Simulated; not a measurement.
# UCCSD(T)/3-21G run of SiH3 (silyl radical)

Aim: the energy change on altering one bond length of SiH3 (silyl radical) at UCCSD(T)/3-21G, from 2 runs. 

Program for the calculation: unnamed code.

53 further runs of the same task are left out: 53 set aside as unsound or not needed.

**Experimental background.**

The silyl radical is a pyramid of $C_{3v}$ symmetry with three Si–H bonds and an unpaired electron in a silicon orbital of mixed 3s and 3p character; the values below are compiled ones from reference works. The 3p part of that orbital appears in ESR of the radical isolated in krypton, where the $^{29}\mathrm{Si}$ anisotropic coupling constant $B$ has a magnitude of $24$ G [5]. The isotropic $^{1}\mathrm{H}$ coupling of the matrix-trapped radical is $8.1$ G [6]. In krypton the radical rotates, and the observed $g_\perp = 2.005$ and $g_\parallel = 2.007$ [5] are motional averages, not the principal values of a fixed molecule.

The pyramid inverts through a planar form, and its umbrella mode $\nu_2$ ($A_1$) lies at $727.9\ \mathrm{cm^{-1}}$ in the gas [4]. This is an anharmonic interval in a double-well potential, so a harmonic frequency computed at the pyramidal minimum should lie above it.

For the energy of the bonds, the enthalpy of formation of the gas at $298$ K is given as $205.4 \pm 13$ kJ/mol [1] and as $200.4 \pm 2.5$ kJ/mol [2], which agree within their uncertainties. The $\mathrm{H_2Si{-}H}$ dissociation energy is listed as $268$ kJ/mol [3], which is low against the usual value of about $290$ kJ/mol and is doubtful as a benchmark. Adding an electron to the half-filled orbital releases $1.406$ eV, the electron affinity [3].

Sources

[1] a printed reference work, on heats of formation of free radicals
[2] a printed reference work, on enthalpies of formation of free radicals
[3] a printed reference work, on structure and properties of AH3 type molecules
[4] a printed reference work, on vibrational frequencies of pyramidal XH3 molecules
[5] a printed reference work, on ESR of matrix-isolated Group IV hydride radicals
[6] a printed reference work, on EPR hyperfine couplings of small inorganic radicals

The runs below aren't set against these values.

## 1. The system as given

SiH3: 4 atoms, total charge 0, spin state doublet. As SMILES, `[SiH3]`. Geometry: relaxed at PBE0-D4/def2-TZVP.

Bond lengths: Si1–H2 1.486 Å, Si1–H3 1.486 Å, Si1–H4 1.486 Å. Angles: H2–Si1–H3 111.2°, H2–Si1–H4 111.2°, H3–Si1–H4 111.2°.

## 2. A single-point energy at UCCSD(T)/3-21G

Input file run.yaml:

```yaml
basis:
  gaussian:
    orbitals: 3-21G.json
crystal:
  periodic: [false, false, false]
  atoms:
    - {symbol: Si, position_ang: [0.293780, -0.026900, -0.164030]}
    - {symbol: H, position_ang: [0.559150, 0.665300, 1.123900]}
    - {symbol: H, position_ang: [-0.224040, -1.401650, 0.060130]}
    - {symbol: H, position_ang: [-0.628890, 0.763250, -1.019990]}
accuracy: high
correlation:
  method: ccsd_t
  frozen_orbitals: {H: 0, Si: 5}
scf:
  omitted_lower_state_checks: [cluster_reference, increment]
magnetization:
  spin_polarized: true
  initial_magnetization: 1
```

The basis set 3-21G is read from a file made from the Basis Set Exchange's data (not shown).

The run is started by

```console
$ dft run run.yaml --threads 1 --pin off --max-ram 3480MiB --events-out events.jsonl --progress --plain --runs-dir runs
```

Standard output, shortened:

```text
Warning: RAYON_NUM_THREADS=1 ignored (pool sized by the plan → 1); use --threads N
Functional definition: HF
  name "HF"
[...]
377 factors; integrals over basis functions are off by at most 3.0e-9 eV
[...]
mean field -7866.28172581 eV, -289.0805214661 hartree, gradient 6.9e-9 eV, S^2 0.755059; 0 other end points of the search recorded, 0 dependent functions left out
5 core orbitals not correlated: weight in the atoms' cores, before any rotation towards them, 1.000 or more for the frozen orbitals, at most 0.000 for the correlated occupied ones
reference -7866.28172581 eV, -289.0805214661 hartree; 4, 3 occupied and 10, 11 virtual orbitals, 377 factors
second order -1.36177903 eV of doubles, -0.00000000 eV of singles
cycle   1  -1.71431257 eV  change   -3.5e-1 eV  update   4.9e-2
[...]
cycle  19  -1.89494572 eV  change   2.8e-10 eV  update  3.3e-10
perturbative correction -0.02060248 eV, -0.0007571271 hartree
Total energy: -7868.19727400 eV, -289.1509165639 hartree
Checks for a lower state left out: cluster_reference, increment
```

It took 0.34 s on 1 thread of Arm Neoverse V1, shared host.

## 3. The distorted shape, same level

Input file run.yaml:

```yaml
crystal:
  periodic: [false, false, false]
  atoms:
    - {symbol: Si, position_ang: [0.227429, -0.199971, -0.486052]}
    - {symbol: H, position_ang: [0.559150, 0.665300, 1.123900]}
    - {symbol: H, position_ang: [-0.290391, -1.574721, -0.261892]}
    - {symbol: H, position_ang: [-0.695241, 0.590179, -1.342012]}
basis:
  gaussian:
    orbitals: 3-21G.json
magnetization:
  spin_polarized: true
  initial_magnetization: 1
scf:
  omitted_lower_state_checks: [cluster_reference, increment]
correlation:
  method: ccsd_t
  frozen_orbitals: {H: 0, Si: 5}
accuracy: high
total_charge: 0
```

The basis set 3-21G is read from a file made from the Basis Set Exchange's data (not shown).

The run is started by

```console
$ dft run run.yaml --threads 1 --pin off --max-ram 3480MiB --events-out events.jsonl --progress --plain --runs-dir runs
```

Standard output, shortened:

```text
Warning: RAYON_NUM_THREADS=1 ignored (pool sized by the plan → 1); use --threads N
[... 2 set-up lines as earlier in the session ...]
[...]
376 factors; integrals over basis functions are off by at most 2.8e-9 eV
[...]
mean field -7865.51093494 eV, -289.0521954244 hartree, gradient 2.7e-8 eV, S^2 0.756695; 0 other end points of the search recorded, 0 dependent functions left out
5 core orbitals not correlated: weight in the atoms' cores, before any rotation towards them, 1.000 or more for the frozen orbitals, at most 0.000 for the correlated occupied ones
reference -7865.51093494 eV, -289.0521954244 hartree; 4, 3 occupied and 10, 11 virtual orbitals, 376 factors
second order -1.44677046 eV of doubles, -0.00000000 eV of singles
cycle   1  -1.83981137 eV  change   -3.9e-1 eV  update   5.8e-2
[...]
cycle  23  -2.07408115 eV  change  -2.8e-10 eV  update  3.8e-10
perturbative correction -0.02813525 eV, -0.0010339513 hartree
Total energy: -7867.61315134 eV, -289.1294504519 hartree
Checks for a lower state left out: cluster_reference, increment
```

Run time: 0.22 s. Hardware: 1 thread of Arm Neoverse V1, shared host.

## 4. Outcome

At UCCSD(T)/3-21G, 5 core orbitals frozen:

| quantity | value |
| --- | --- |
| first shape: total energy | -289.15092 Eh |
| first shape: correlation energy (5 core orbitals frozen) | -70.4 mEh |
| first shape: (T) correction | -0.76 mEh |
| first shape: ⟨S²⟩ of the reference determinant | 0.755 |
| first shape: T1 diagnostic | 0.008 |
| distorted shape: total energy | -289.12945 Eh |
| distorted shape: correlation energy (5 core orbitals frozen) | -77.3 mEh |
| distorted shape: (T) correction | -1.03 mEh |
| distorted shape: ⟨S²⟩ of the reference determinant | 0.757 |
| distorted shape: T1 diagnostic | 0.011 |
| energy change with the Si1–H2 bond stretched from 1.486 to 1.858 Å | 0.584 eV |

**Reading.** With the Si1–H2 bond stretched from 1.486 to 1.858 Å the energy rises by 0.58 eV (56.4 kJ/mol). The first shape isn't relaxed at this level, so the change isn't measured from a minimum. The triples (first shape) make up 1.1 % of the correlation energy. The triples (distorted shape) make up 1.3 % of the correlation energy.
